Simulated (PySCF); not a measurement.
**PH (SMILES [PH]): UB2PLYP/cc-pVTZ**

What is the energy change on altering one bond length of PH at UB2PLYP/cc-pVTZ? The job is set up through a Python script.

The results are computed with PySCF 2.14.0.

4 further runs of the same task are left out: 4 set aside as unsound or not needed.

**What is known from experiment.**

The values here are for the free PH radical in the gas phase and its deuterated form PD, all taken from reference works. For the X ³Σ⁻ ground state, an equilibrium P–H bond length of 1.422 Å is tabulated [2]. Rotational analysis of the emission bands of ³¹P²H gives r₀ = 1.429 Å in the same state and 1.461 Å in the excited A ³Π state [3], so the bond lengthens by 0.032 Å on excitation. The r₀ values are effective lengths for the lowest vibrational level and include zero-point motion, which makes them longer than the equilibrium length by roughly 0.01 Å.

The rotational constants B₀, from the electronic emission spectrum, are 8.412 cm⁻¹ (X ³Σ⁻) and 8.025 cm⁻¹ (A ³Π) for ³¹P¹H, and 4.363 and 4.175 cm⁻¹ for the same two states of ³¹P²H [3]. Deuteration nearly halves B₀ because it almost doubles the reduced mass, while the drop from X to A in both isotopologues reflects the longer bond of the excited state. These constants also refer to the lowest vibrational level, and so lie slightly below the equilibrium constants.

The harmonic frequency ωₑ of the ground state is tabulated as 2380 cm⁻¹ [2], but this is an old value, and later measurements give about 2365 cm⁻¹. The electron affinity of the neutral radical is 1.03 eV [1].

Sources

[1] a printed reference work, on molecular dipole moments, polarizabilities and electron affinities
[2] a printed reference work, on ab initio calculations of small molecule properties
[3] a printed reference work, on spectroscopic constants of diatomic molecules

The runs below aren't set against these values.

## (1) Starting point

PH has 2 atoms, charge 0, and is taken as a triplet. As SMILES, `[PH]`. The coordinates come from a PBE0-D4/def2-TZVP relaxation.

Bond lengths: P1–H2 1.428 Å.

## (2) The energy at UB2PLYP/cc-pVTZ

job.py reads:

```python
from pyscf import gto, dft, mp

mol = gto.Mole()
mol.atom = '''
P      0.000000     0.000000    -0.014610
H      0.000000     0.000000     1.413680
'''
mol.basis = 'cc-pvtz'
mol.verbose = 3
mol.charge = 0
mol.spin = 2
mol.max_memory = 1860
mol.build()

calc0 = dft.UKS(mol)
calc0.xc = '0.53*HF + 0.47*B88, 0.73*LYP'
calc0.grids.level = 5
calc0.conv_tol = 1e-10
calc0.kernel()
if not calc0.converged:
    calc0 = calc0.newton().run(calc0.mo_coeff, calc0.mo_occ)

pt = mp.MP2(calc0, frozen=5).run()
etot = calc0.e_tot + 0.27 * pt.e_corr
print('PT2 part  %.8f' % (0.27 * pt.e_corr))
print('E(%s) = %.9f' % ('B2PLYP', etot))
```

On the command line:

```console
$ OMP_NUM_THREADS=1 python job.py
```

Output:

```text
WARN: HOMO -0.188511751411042 >= LUMO -0.188511751411048

converged SCF energy = -341.729227905536  <S^2> = 2.0113425  2S+1 = 3.0075522
E(UMP2) = -341.862986139515  E_corr = -0.133758233978277
E(SCS-UMP2) = -341.865460102495  E_corr = -0.13623219695859
PT2 part  -0.03611472
E(B2PLYP) = -341.765342629
```

Wall time 3.3 s (1 thread of Arm Neoverse V2, shared host); peak memory 0.26 GiB.

## (3) The distorted shape at the same level

input.py reads:

```python
from pyscf import gto, dft, mp

mol = gto.M(
    atom='''
P    0.000000   0.000000  -0.228820
H    0.000000   0.000000   1.413680
''',
    charge=0,
    basis='cc-pvtz',
    spin=2,
    max_memory=1860,
    verbose=3,
)

ks = dft.UKS(mol)
ks.xc = '0.53*HF + 0.47*B88, 0.73*LYP'
ks.conv_tol = 1e-10
ks.grids.level = 5
ks.kernel()
if not ks.converged:
    ks = ks.newton().run(ks.mo_coeff, ks.mo_occ)

pt = mp.MP2(ks, frozen=5).run()
e_final = ks.e_tot + 0.27 * pt.e_corr
print('PT2 part  %.8f' % (0.27 * pt.e_corr))
print(f'total energy: {e_final:.8f} hartree')
```

On the command line:

```console
$ OMP_NUM_THREADS=1 python input.py
```

Output:

```text
WARN: HOMO -0.184188619230329 >= LUMO -0.184188619230335

converged SCF energy = -341.715802519008  <S^2> = 2.0115959  2S+1 = 3.0077207
E(UMP2) = -341.852607973672  E_corr = -0.136805454663909
E(SCS-UMP2) = -341.855702397033  E_corr = -0.139899878025272
PT2 part  -0.03693747
total energy: -341.75273999 hartree
```

Run time: 3.3 s. Hardware: 1 thread of Arm Neoverse V2, shared host; peak memory 0.26 GiB.

## (4) What came out

At UB2PLYP/cc-pVTZ, 5 core orbitals frozen:

```
                                                                 quantity          value
                                                first shape: total energy  -341.76534 Eh
                                    first shape: dipole moment (SCF part)         0.48 D
    first shape: HOMO energy (SCF part's orbitals) (highest over α and β)       -8.37 eV
     first shape: LUMO energy (SCF part's orbitals) (lowest over α and β)       -1.44 eV
                                                        first shape: ⟨S²⟩          2.011
                                            distorted shape: total energy  -341.75274 Eh
                                distorted shape: dipole moment (SCF part)         0.15 D
distorted shape: HOMO energy (SCF part's orbitals) (highest over α and β)       -8.44 eV
 distorted shape: LUMO energy (SCF part's orbitals) (lowest over α and β)       -1.49 eV
                                                    distorted shape: ⟨S²⟩          2.012
        energy change with the P1–H2 bond stretched from 1.428 to 1.643 Å       0.343 eV
```

What this shows: With the P1–H2 bond stretched from 1.428 to 1.643 Å the energy rises by 0.34 eV (33.1 kJ/mol). The first shape isn't relaxed at this level, so the change isn't measured from a minimum.
